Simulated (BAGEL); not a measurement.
**GeH4 (germane) at RI-MP2/def2-SVP (density fitting with svp-jkfit)**

Aim: the energy of GeH4 (germane). 

The calculation is run with BAGEL 1.2.2.

**Experimental background.**

All the values below are taken from reference works and serve as general checks on a calculation rather than fine tests.

The Ge-H bond length of the tetrahedral molecule is given as 1.5251 Å, from infrared and Raman spectroscopy [2], and as 1.527 Å [1]. The two differ by about 0.002 Å, so either can serve as the reference for a computed geometry.

The fundamentals from vibrational spectroscopy are ν1 (a1) at 2106 cm⁻¹, ν2 (e) at 930.9 cm⁻¹, ν3 (t2) at 2113.6 cm⁻¹ and ν4 (t2) at 819.3 cm⁻¹ [3]. The antisymmetric stretch is also listed at 2114 cm⁻¹ [1]. In these older values the two stretches lie about 8 cm⁻¹ apart; later high-resolution work puts them closer still, within roughly 1 cm⁻¹, so their order is a poor test of a harmonic calculation. Against a static calculation, zero-point motion lengthens the bond by roughly 0.01 Å, and anharmonicity lowers the stretching fundamentals by roughly 80 cm⁻¹ from their harmonic values.

Soft X-ray absorption shows Ge 3p excitation lines at 124.7 and 129.7 eV [4]. These compare with energies of core-excited states, not with ground-state orbital energies.

The ⁷³Ge NMR shift is −283.7 ppm relative to Me4Ge [5], probably measured in the liquid or in solution rather than in the gas, so it is only a rough guide for the free molecule; a computed counterpart needs the shielding of both molecules at the same level of theory.

Two energies call for caution. The proton affinity, for formation of GeH5⁺, is 166.2 kcal/mol from work of 1980 [6]; it is tied to the scale of its time, and the later scale is higher. The first ionisation potential is listed as 11.33 eV [6], an old onset value well above the adiabatic threshold of about 10.5 eV from later photoionisation work, and it is not a sound reference for an adiabatic calculation.

Sources

[1] a printed reference work, on XH stretching frequencies of simple hydrides
[2] a printed reference work, on gas-phase molecular structures, bond lengths and angles
[3] a printed reference work, on vibrational frequencies of small polyatomic molecules
[4] a printed reference work, on synchrotron absorption and photoionization spectroscopy of molecules
[5] a printed reference work, on NMR chemical shifts of germanium, tin and lead
[6] a printed reference work, on gas-phase ion energetics and ionization potentials

This is context; the session makes no direct comparison.

**1. The system as given**

GeH4: 5 atoms, total charge 0, spin state singlet. As SMILES, `[GeH4]`. One bond was lengthened or shortened from a relaxed shape.

Bond lengths: Ge1–H2 1.304 Å, Ge1–H3 1.534 Å, Ge1–H4 1.534 Å, Ge1–H5 1.534 Å. Angles: H2–Ge1–H3 109.5°, H2–Ge1–H4 109.5°, H2–Ge1–H5 109.5°, H3–Ge1–H4 109.5°, H3–Ge1–H5 109.5°, H4–Ge1–H5 109.5°.

**2. The energy at RI-MP2/def2-SVP (density fitting with svp-jkfit)**

The input, input.json:

```json
{ "bagel" : [

{
  "title" : "molecule",
  "basis" : "svp",
  "df_basis" : "svp-jkfit",
  "angstrom" : true,
  "geometry" : [
    { "atom" : "Ge", "xyz" : [       0.172322,      -0.113374,       0.102103 ] },
    { "atom" : "H", "xyz" : [       1.148100,      -0.756300,       0.680600 ] },
    { "atom" : "H", "xyz" : [      -1.066578,      -0.143474,       1.006303 ] },
    { "atom" : "H", "xyz" : [      -0.156978,      -0.782574,      -1.238497 ] },
    { "atom" : "H", "xyz" : [       0.592022,       1.341926,      -0.141997 ] }
  ]
},

{
  "title" : "hf"
},

{
  "title" : "mp2",
  "ncore" : 9
}

]}
```

The run is started by

```bash
$ BAGEL_NUM_THREADS=1 BAGEL input.json > input.out
```

What it wrote:

```text
* using 1 threads per process

  ===============================================================
  ===============================================================

  *** Geometry ***

  { "atom" : "Ge", "xyz" : [      0.325641,     -0.214246,      0.192947 ] },
  { "atom" : "H", "xyz" : [      2.169595,     -1.429200,      1.286148 ] },
  { "atom" : "H", "xyz" : [     -2.015540,     -0.271127,      1.901637 ] },
  { "atom" : "H", "xyz" : [     -0.296645,     -1.478851,     -2.340420 ] },
  { "atom" : "H", "xyz" : [      1.118759,      2.535873,     -0.268335 ] },

  Number of auxiliary basis functions:      338

  Since a DF basis is specified, we compute 2- and 3-index integrals:
    o Being stored without compression. Storage requirement is 0.007 GB

  Number of basis functions:       52
  Number of electrons      :       36

    * METHOD: MOLECULE                             0.25

  *** RHF ***

  === Nuclear Repulsion ===
    47.4189751690

      * DIIS with orbital gradients will be used.

  === RHF iteration (svp) ===
      0      -2077.36641183          0.00811603           0.04
      1      -2077.38669512          0.00238470           0.03
      2      -2077.38841235          0.00072645           0.02
      3      -2077.38848463          0.00009803           0.02
      4      -2077.38848941          0.00001191           0.03
      5      -2077.38848949          0.00000169           0.02
      6      -2077.38848949          0.00000017           0.02
      7      -2077.38848949          0.00000002           0.02
      8      -2077.38848949          0.00000000           0.02
    * SCF iteration converged.

    * Permanent dipole moment:
           (   -0.112874,     0.074022,    -0.066736) a.u.

    * METHOD: HF                                   0.48

  *** RHF ***

  === Nuclear Repulsion ===
    47.4189751690

      * DIIS with orbital gradients will be used.

  === RHF iteration (svp) ===
      0      -2077.38848949          0.00000000           0.02
    * SCF iteration converged.

    * Permanent dipole moment:
           (   -0.112874,     0.074022,    -0.066736) a.u.

  === DF-MP2 calculation ===

    * freezing 9 orbitals
    * 3-index integral transformation done
    * assembly done

      MP2 correlation energy:   -0.2507575418      0.01

      MP2 total energy:       -2077.6392470360

    * METHOD: MP2                                  0.07

  ===============================================================
```

Wall time 1 s (1 thread of Intel Xeon Platinum 8259CL at 2.50GHz (Skylake/Cascade Lake), shared host); peak memory 0.15 GiB.

**3. What came out**

Level: RI-MP2/def2-SVP (density fitting with svp-jkfit), 9 core orbitals frozen.

```
                                   quantity           value
                               total energy  -2077.63925 Eh
correlation energy (9 core orbitals frozen)      -250.8 mEh
```
